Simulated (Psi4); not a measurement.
# GeF2 (SMILES [F][Ge][F]) at 3 levels

We compute a comparison of 3 runs (HF/6-31G, BP86/pcseg-1, PBE0/def2-SVP) of GeF2. 

Program for the calculation: Psi4 1.11.

5 further runs of the same task are left out: 2 that didn't finish, 3 set aside as unsound or not needed.

**Experimental background.**

Gas-phase and matrix data for the germanium difluoride molecule, GeF₂

All values here are compiled in reference works and describe the single GeF₂ molecule, not the solid difluoride. The structure is the best established part. Microwave spectroscopy of the gas gives an equilibrium Ge–F bond length of 1.7321 Å [3] and an equilibrium F–Ge–F angle of 97.17° [3] or 97.15° [4]. Being equilibrium parameters, they can be set directly beside a computed energy minimum. The electric dipole moment of the gas-phase molecule is 2.61 D [2].

The electronic origin T₀₀ of the lowest-lying ³B₁ state, measured from the ¹A₁ ground state by electronic spectroscopy of the gas, is 30582.7 cm⁻¹ [5]. It connects the vibrational ground levels of the two states and is neither a vertical excitation energy nor a difference between potential minima.

For the molecule held in a matrix, two sets of stretching wavenumbers are compiled. One places the symmetric stretch ν₁ at 692 cm⁻¹ and the antisymmetric stretch ν₃ at 663 cm⁻¹ [6]; the other has 685 and 655 cm⁻¹ [7]. The sets differ by 7 to 8 cm⁻¹, but in both the symmetric stretch is the higher of the two. The bend ν₂ is given as 263 cm⁻¹ [7], a value that may come from gas-phase work rather than from a matrix. Anharmonicity lowers the observed stretching fundamentals by roughly 1% relative to computed harmonic wavenumbers.

The enthalpy of formation of the gas from the elements at 298 K is −574 ± 20 kJ/mol [1]. An uncertainty of that size, about 0.2 eV per molecule, allows only a coarse check on computed energies.

Sources

[1] a printed reference work, on enthalpies of formation of free radicals
[2] a printed reference work, on electric dipole moments of small molecules
[3] a printed reference work, on gas-phase molecular structures, bond lengths and angles
[4] a printed reference work, on gas-phase structures of small inorganic molecules
[5] a printed reference work, on spectroscopy of triatomic heavy carbene analogs
[6] a printed reference work, on vibrational frequencies of triatomic metal halide molecules
[7] a printed reference work, on vibrational frequencies of triatomic metal halides

This is context; the session makes no direct comparison.

## (1) The system as given

GeF2 has 3 atoms, charge 0, and is taken as a singlet. As SMILES, `[F][Ge][F]`. The coordinates come from a PBE0-D4/def2-TZVP relaxation.

Bond lengths: F1–Ge2 1.745 Å, Ge2–F3 1.745 Å. Angles: F1–Ge2–F3 97.2°.

## (2) Energy and gradient at HF/6-31G (run 1)

File job.inp:

```
memory 1.6 GB

molecule m {
  F     -0.675900    -1.101800    -0.497500
  Ge     0.637500    -0.295200     0.320200
  F      0.027600     1.332100     0.164100
  symmetry c1
}

set globals {
  basis         6-31G
  reference     rhf
  puream        true
  e_convergence 1e-09
  d_convergence 1e-08
  scf_type      pk
}

e_tot, wfn = gradient('hf', return_wfn=True)
oeprop(wfn, 'MAYER_INDICES', 'MULLIKEN_CHARGES', 'QUADRUPOLE')
print_variables()
```

The run is started by

```
$ psi4 -i job.inp -o job.out -n 1
```

job.out:

```text
[...]
  Running in c1 symmetry.
[...]
  Nuclear repulsion =  191.062717603408373
[...]
  Multiplicity = 1
[...]
  Nalpha       = 25
  Nbeta        = 25
[...]
    Number of basis functions: 45
[...]
   @RHF iter   1: -2273.16822109840723   -4.01776e+00   4.82610e-02 DIIS/ADIIS
[...]
   @RHF iter  11: -2273.93873710412663    1.36424e-12   1.80573e-09 DIIS
[...]
  @RHF Final Energy: -2273.93873710412663
   => Energetics <=
    Nuclear Repulsion Energy =            191.0627176034083732
    One-Electron Energy =               -3554.0970105911783321
    Two-Electron Energy =                1089.0955558836431010
    Total Energy =                      -2273.9387371041266306
[...]
  -Total Gradient:
     Atom            X                  Y                   Z
    ------   -----------------  -----------------  -----------------
       1        0.007939533566     0.001475542548    -0.000000000001
       2       -0.012853847378     0.004894873603     0.000000000001
       3        0.004914313827    -0.006370416182    -0.000000000001
[...]
 Multipole Moments:
 ------------------------------------------------------------------------------------
     Multipole            Electronic (a.u.)      Nuclear  (a.u.)        Total (a.u.)
 ------------------------------------------------------------------------------------
 L = 1.  Multiply by 2.5417464519 to convert [e a0] to [Debye]
 Dipole X            :          3.3191415           -2.0857990            1.2333425
 Dipole Y            :         -1.2705620            0.7983941           -0.4721678
 Dipole Z            :          0.0000000            0.0000000            0.0000000
 Magnitude           :                                                    1.3206347
 L = 2.  Multiply by 1.3450342976 to convert [e a0^2] to [Debye ang]
 Quadrupole XX       :        -84.1306107           61.8957661          -22.2348446
 Quadrupole XY       :        -19.3419978           18.4794557           -0.8625420
[...]
  Mulliken Charges: (a.u.)
   Center  Symbol    Alpha    Beta     Spin     Total
       1     F     4.80502  4.80502  0.00000 -0.61005
       2    GE    15.38995 15.38995  0.00000  1.22010
       3     F     4.80503  4.80503  0.00000 -0.61006
   Total alpha = 25.00000, Total beta = 25.00000, Total charge = -0.00000
  Mayer Bond Indices:
[...]
```

It took 4.5 s on 1 thread of Intel Xeon Platinum 8259CL at 2.50GHz (Skylake/Cascade Lake), shared host; peak memory 0.21 GiB.

## (3) Energy and forces at BP86/pcseg-1 (run 2)

File f2ge.py:

```python
import psi4

psi4.set_memory(1600000000)
psi4.set_num_threads(1)
psi4.core.set_output_file('f2ge.out', False)

molecule = psi4.geometry("""
0 1
F
Ge 1 1.74478
F 2 1.744835 1 97.24431
symmetry c1
no_reorient
no_com
""")

psi4.set_options({
    'puream': True,
    'e_convergence': 1e-09,
    'd_convergence': 1e-08,
    'scf_type': 'pk',
    'dft_radial_points': 99,
    'dft_spherical_points': 590,
})

e_tot, wfn = psi4.gradient("bp86/pcseg-1", return_wfn=True)
psi4.oeprop(wfn, "QUADRUPOLE", "LOWDIN_CHARGES", "WIBERG_LOWDIN_INDICES")
print('gradient / Eh bohr^-1')
print(e_tot.np.round(6))
print(f'energy = {wfn.energy():.10f} Eh')
```

The run is started by

```
$ python f2ge.py
```

f2ge.out:

```text
[...]
  Running in c1 symmetry.
[...]
  Nuclear repulsion =  191.062725833726859
[...]
  Multiplicity = 1
[...]
  Nalpha       = 25
  Nbeta        = 25
[...]
    Number of basis functions: 55
[...]
   @RKS iter   1: -2276.39377742182660   -3.28483e+00   1.66882e-02 DIIS/ADIIS
[...]
   @RKS iter  10: -2276.76741790820370   -3.41061e-11   2.85000e-09 DIIS
[...]
  @RKS Final Energy: -2276.76741790820370
   => Energetics <=
    Nuclear Repulsion Energy =            191.0627258337268586
    One-Electron Energy =               -3553.7799283210279100
    Two-Electron Energy =                1186.1895225033467796
    DFT Exchange-Correlation Energy =    -100.2397379242495248
    Empirical Dispersion Energy =           0.0000000000000000
    VV10 Nonlocal Energy =                  0.0000000000000000
    Total Energy =                      -2276.7674179082036972
[...]
  -Total Gradient:
     Atom            X                  Y                   Z
    ------   -----------------  -----------------  -----------------
       1        0.000835266977    -0.030368349415     0.000000000000
       2        0.029256117772     0.025803593680     0.000000000000
       3       -0.029989630279     0.004654194430    -0.000000000000
[...]
 Multipole Moments:
 ------------------------------------------------------------------------------------
     Multipole            Electronic (a.u.)      Nuclear  (a.u.)        Total (a.u.)
 ------------------------------------------------------------------------------------
 L = 1.  Multiply by 2.5417464519 to convert [e a0] to [Debye]
 Dipole X            :         -2.3575669            1.6758812           -0.6816857
 Dipole Y            :         -2.0766884            1.4762835           -0.6004049
 Dipole Z            :         -0.0000000            0.0000000           -0.0000000
 Magnitude           :                                                    0.9083950
 L = 2.  Multiply by 1.3450342976 to convert [e a0^2] to [Debye ang]
 Quadrupole XX       :       -100.4924128           79.0151411          -21.4772716
 Quadrupole XY       :         28.3094379          -27.4587760            0.8506619
[...]
```

Standard output:

```text
gradient / Eh bohr^-1
[[ 0.000835 -0.030368  0.      ]
 [ 0.029256  0.025804  0.      ]
 [-0.02999   0.004654 -0.      ]]
energy = -2276.7674179082 Eh
```

Run time: 8.4 s. Hardware: 1 thread of Intel Xeon Platinum 8259CL at 2.50GHz (Skylake/Cascade Lake), shared host; peak memory 0.46 GiB.

## (4) A single-point energy at PBE0/def2-SVP (run 3)

File input.dat:

```
memory 1.6 GB

molecule {
  F     -0.675900    -1.101800    -0.497500
  Ge     0.637500    -0.295200     0.320200
  F      0.027600     1.332100     0.164100
  symmetry c1
}

set {
  basis def2-SVP
  puream true
  e_convergence 1e-09
  d_convergence 1e-08
  scf_type pk
  dft_radial_points 99
  dft_spherical_points 590
}

E, wfn = energy("pbe0", return_wfn=True)
print_variables()
```

The run is started by

```
$ psi4 -i input.dat -o output.dat -n 1
```

output.dat:

```text
[...]
  Running in c1 symmetry.
[...]
  Nuclear repulsion =  191.062717603408373
[...]
  Multiplicity = 1
[...]
  Nalpha       = 25
  Nbeta        = 25
[...]
    Number of basis functions: 60
[...]
   @RKS iter   1: -2274.83262148284348   -2.76178e+00   3.75278e-02 ADIIS/DIIS
[...]
   @RKS iter  11: -2275.88846492585526   -2.27374e-12   3.54395e-09 DIIS
[...]
    Orbital Energies [Eh]
    ---------------------
    Doubly Occupied:
       1A   -399.112966     2A    -49.952645     3A    -44.448021
       4A    -44.446123     5A    -44.445279     6A    -24.748281
       7A    -24.748229     8A     -6.340413     9A     -4.500587
      10A     -4.495751    11A     -4.492071    12A     -1.304537
      13A     -1.301227    14A     -1.293900    15A     -1.290672
      16A     -1.286750    17A     -1.165610    18A     -1.136754
      19A     -0.562374    20A     -0.466237    21A     -0.439846
      22A     -0.439244    23A     -0.412750    24A     -0.401042
      25A     -0.323081
[...]
  @RKS Final Energy: -2275.88846492585526
   => Energetics <=
    Nuclear Repulsion Energy =            191.0627176034083732
    One-Electron Energy =               -3554.0233020167856921
    Two-Electron Energy =                1162.2669222666784208
    DFT Exchange-Correlation Energy =     -75.1948027791565607
    Empirical Dispersion Energy =           0.0000000000000000
    VV10 Nonlocal Energy =                  0.0000000000000000
    Total Energy =                      -2275.8884649258557147
[...]
 Multipole Moments:
 ------------------------------------------------------------------------------------
     Multipole            Electronic (a.u.)      Nuclear  (a.u.)        Total (a.u.)
 ------------------------------------------------------------------------------------
 L = 1.  Multiply by 2.5417464519 to convert [e a0] to [Debye]
 Dipole X            :          2.9380916           -2.0857990            0.8522925
 Dipole Y            :         -1.1247101            0.7983941           -0.3263160
 Dipole Z            :          0.0000000            0.0000000            0.0000000
 Magnitude           :                                                    0.9126252
[...]
```

Run time: 7.5 s. Hardware: 1 thread of Intel Xeon Platinum 8259CL at 2.50GHz (Skylake/Cascade Lake), shared host; peak memory 0.47 GiB.

## (5) All runs side by side

| run | level | integration grid | task | energy (Eh) | dipole moment (D) | HOMO energy (eV) | LUMO energy (eV) | wall time |
| --- | --- | --- | --- | --- | --- | --- | --- | --- |
| 1 | HF/6-31G | – | gradient | -2273.938737 | 3.36 | -11.86 | 0.16 | 4.5 s |
| 2 | BP86/pcseg-1 | 99 radial × 590 angular | gradient | -2276.767418 | 2.31 | -7.80 | -3.52 | 8.4 s |
| 3 | PBE0/def2-SVP | 99 radial × 590 angular | energy | -2275.888465 | 2.32 | -8.79 | -2.45 | 7.5 s |

## (6) What came out

| quantity | value |
| --- | --- |
| run 3: total energy | -2275.88846 Eh |
| run 3: dipole moment | 2.32 D |
| run 3: HOMO energy | -8.79 eV |
| run 3: LUMO energy | -2.45 eV |
| run 3: HOMO–LUMO gap | 6.35 eV |

What this shows: The dipole moment (its size) runs from 2.31 D (BP86/pcseg-1) to 3.36 D (HF/6-31G). The two ends differ in method and basis. The HOMO–LUMO gap runs from 4.28 eV (BP86/pcseg-1) to 12.02 eV (HF/6-31G). Totals of different functionals can't be ranked against each other. All runs together took 20 s, the longest 8.4 s.
